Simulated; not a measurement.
# 64-atom supercell of zincblende InAs

Wanted: energy, pressure and frontier levels of the defect-free cell (PBEsol, HSE06 and r²SCAN).

All numbers are computed with an electronic-structure code (PAW, plane waves).

### Step 1. The system as built

64 atoms (32 In, 32 As); a = 12.175 Å, b = 12.175 Å, c = 12.175 Å, α = 90.00°, β = 90.00°, γ = 90.00°.

The runs, in order: (2) PBEsol cell relaxation at the single k point (½, ½, ½), on 1 × NVIDIA GB300 Max-Q with 8 threads of Arm Neoverse-V2; (3) HSE06 single point at the Γ point alone, on 1 × NVIDIA GB300 Max-Q with 8 threads of Arm Neoverse-V2; (4) r²SCAN single point at the Γ point alone, on 1 × NVIDIA GB300 Max-Q with 8 threads of Arm Neoverse-V2.

### Step 2. PBEsol relaxation of the cell and the positions

in.yaml reads:

```yaml
crystal:
  lattice:
    - [12.174675, 0.000000, 0.000000]
    - [0.000000, 12.174675, 0.000000]
    - [0.000000, 0.000000, 12.174675]
  atoms:
    - { symbol: In, position: [0.000000, 0.000000, 0.000000] }
    - { symbol: In, position: [0.000000, 0.000000, 0.500000] }
    - { symbol: In, position: [0.000000, 0.500000, 0.000000] }
    - { symbol: In, position: [0.000000, 0.500000, 0.500000] }
    - { symbol: In, position: [0.500000, 0.000000, 0.000000] }
    - { symbol: In, position: [0.500000, 0.000000, 0.500000] }
    - { symbol: In, position: [0.500000, 0.500000, 0.000000] }
    - { symbol: In, position: [0.500000, 0.500000, 0.500000] }
    - { symbol: In, position: [0.250000, 0.250000, 0.000000] }
    - { symbol: In, position: [0.250000, 0.250000, 0.500000] }
    - { symbol: In, position: [0.250000, 0.750000, 0.000000] }
    - { symbol: In, position: [0.250000, 0.750000, 0.500000] }
    - { symbol: In, position: [0.750000, 0.250000, 0.000000] }
    - { symbol: In, position: [0.750000, 0.250000, 0.500000] }
    - { symbol: In, position: [0.750000, 0.750000, 0.000000] }
    - { symbol: In, position: [0.750000, 0.750000, 0.500000] }
    - { symbol: In, position: [0.250000, 0.000000, 0.250000] }
    - { symbol: In, position: [0.250000, 0.000000, 0.750000] }
    - { symbol: In, position: [0.250000, 0.500000, 0.250000] }
    - { symbol: In, position: [0.250000, 0.500000, 0.750000] }
    - { symbol: In, position: [0.750000, 0.000000, 0.250000] }
    - { symbol: In, position: [0.750000, 0.000000, 0.750000] }
    - { symbol: In, position: [0.750000, 0.500000, 0.250000] }
    - { symbol: In, position: [0.750000, 0.500000, 0.750000] }
    - { symbol: In, position: [0.000000, 0.250000, 0.250000] }
    - { symbol: In, position: [0.000000, 0.250000, 0.750000] }
    - { symbol: In, position: [0.000000, 0.750000, 0.250000] }
    - { symbol: In, position: [0.000000, 0.750000, 0.750000] }
    - { symbol: In, position: [0.500000, 0.250000, 0.250000] }
    - { symbol: In, position: [0.500000, 0.250000, 0.750000] }
    - { symbol: In, position: [0.500000, 0.750000, 0.250000] }
    - { symbol: In, position: [0.500000, 0.750000, 0.750000] }
    - { symbol: As, position: [0.125000, 0.125000, 0.125000] }
    - { symbol: As, position: [0.125000, 0.125000, 0.625000] }
    - { symbol: As, position: [0.125000, 0.625000, 0.125000] }
    - { symbol: As, position: [0.125000, 0.625000, 0.625000] }
    - { symbol: As, position: [0.625000, 0.125000, 0.125000] }
    - { symbol: As, position: [0.625000, 0.125000, 0.625000] }
    - { symbol: As, position: [0.625000, 0.625000, 0.125000] }
    - { symbol: As, position: [0.625000, 0.625000, 0.625000] }
    - { symbol: As, position: [0.375000, 0.375000, 0.125000] }
    - { symbol: As, position: [0.375000, 0.375000, 0.625000] }
    - { symbol: As, position: [0.375000, 0.875000, 0.125000] }
    - { symbol: As, position: [0.375000, 0.875000, 0.625000] }
    - { symbol: As, position: [0.875000, 0.375000, 0.125000] }
    - { symbol: As, position: [0.875000, 0.375000, 0.625000] }
    - { symbol: As, position: [0.875000, 0.875000, 0.125000] }
    - { symbol: As, position: [0.875000, 0.875000, 0.625000] }
    - { symbol: As, position: [0.375000, 0.125000, 0.375000] }
    - { symbol: As, position: [0.375000, 0.125000, 0.875000] }
    - { symbol: As, position: [0.375000, 0.625000, 0.375000] }
    - { symbol: As, position: [0.375000, 0.625000, 0.875000] }
    - { symbol: As, position: [0.875000, 0.125000, 0.375000] }
    - { symbol: As, position: [0.875000, 0.125000, 0.875000] }
    - { symbol: As, position: [0.875000, 0.625000, 0.375000] }
    - { symbol: As, position: [0.875000, 0.625000, 0.875000] }
    - { symbol: As, position: [0.125000, 0.375000, 0.375000] }
    - { symbol: As, position: [0.125000, 0.375000, 0.875000] }
    - { symbol: As, position: [0.125000, 0.875000, 0.375000] }
    - { symbol: As, position: [0.125000, 0.875000, 0.875000] }
    - { symbol: As, position: [0.625000, 0.375000, 0.375000] }
    - { symbol: As, position: [0.625000, 0.375000, 0.875000] }
    - { symbol: As, position: [0.625000, 0.875000, 0.375000] }
    - { symbol: As, position: [0.625000, 0.875000, 0.875000] }
kpoints:
  mp_grid: { grid: [1, 1, 1], shift: [0.5, 0.5, 0.5] }
hamiltonian:
  xc: pbesol
scf:
  occupations: { method: fermi_dirac, width: 0.01 }
relax:
  f_tol: 0.03
  max_steps: 80
  escape_saddle: false
  adjacent_minimum: "off"
  cell: { fix: [shape] }
output:
  forces: true
  eigenvalues: true
  populations: true
```

Started as:

```bash
dft run in.yaml --threads 8 --pin off --max-ram 118750MiB --runs-dir r --events-out ev --progress --plain --backend cuda --devices 0,
```

The runs that follow: Single point with HSE06; r²SCAN single point.

Q: Predict the outcome of this session. Wanted: for each run, top filled to lowest empty; energy; pressure.

The runs gave:

| level | time | k points | top filled to lowest empty (eV) | energy (eV/atom) | pressure (GPa) |
| --- | --- | --- | --- | --- | --- |
| PBEsol, relaxation | 12 s (GPU) | (½, ½, ½) | 1.65 | -5169.3480 | 0.00 |
| HSE06 | 99 s (GPU) | Γ | 0.45 | -5229.7657 | - |
| r²SCAN | 13 s (GPU) | Γ | 0.10 | -5238.5180 | - |

| quantity | value |
| --- | --- |
| relaxation | 4 recorded steps, 0.01 eV gained |
| largest shift | 0.00 Å |
| relaxed cell | a = 12.191 Å, b = 12.191 Å, c = 12.191 Å, α = 90.00°, β = 90.00°, γ = 90.00° |

**Reading.** Relaxation gains 0.01 eV and leaves the fractional positions as they were, while the volume changes by +0.4 %. At the same k points, r²SCAN gives a spacing 0.34 eV smaller than the 0.45 eV of HSE06. The relaxation ran on other k points, so part of any difference from the later rows can come from the mesh. A measured gap of In32As32 is 0.418 eV (direct; 4.2 K; a printed reference work, data compilation); the HSE06 0.45 eV misses it by +7.5 %. Other levels miss it by -75 % (r²SCAN). The calculated gaps hold no lattice vibrations or excitons. The price of HSE06 is about 7.5 times the time of r²SCAN here. Spin–orbit coupling is left out, which matters for the band edges of the heavier elements here. With one k point the spacing samples only the states that fold onto it, so it can exceed the gap over the zone.

**Sources of the measured values.**

From a printed reference work, data compilation, for a bulk crystal of In32As32 at 4.2 K: band gap 0.418 eV (direct).
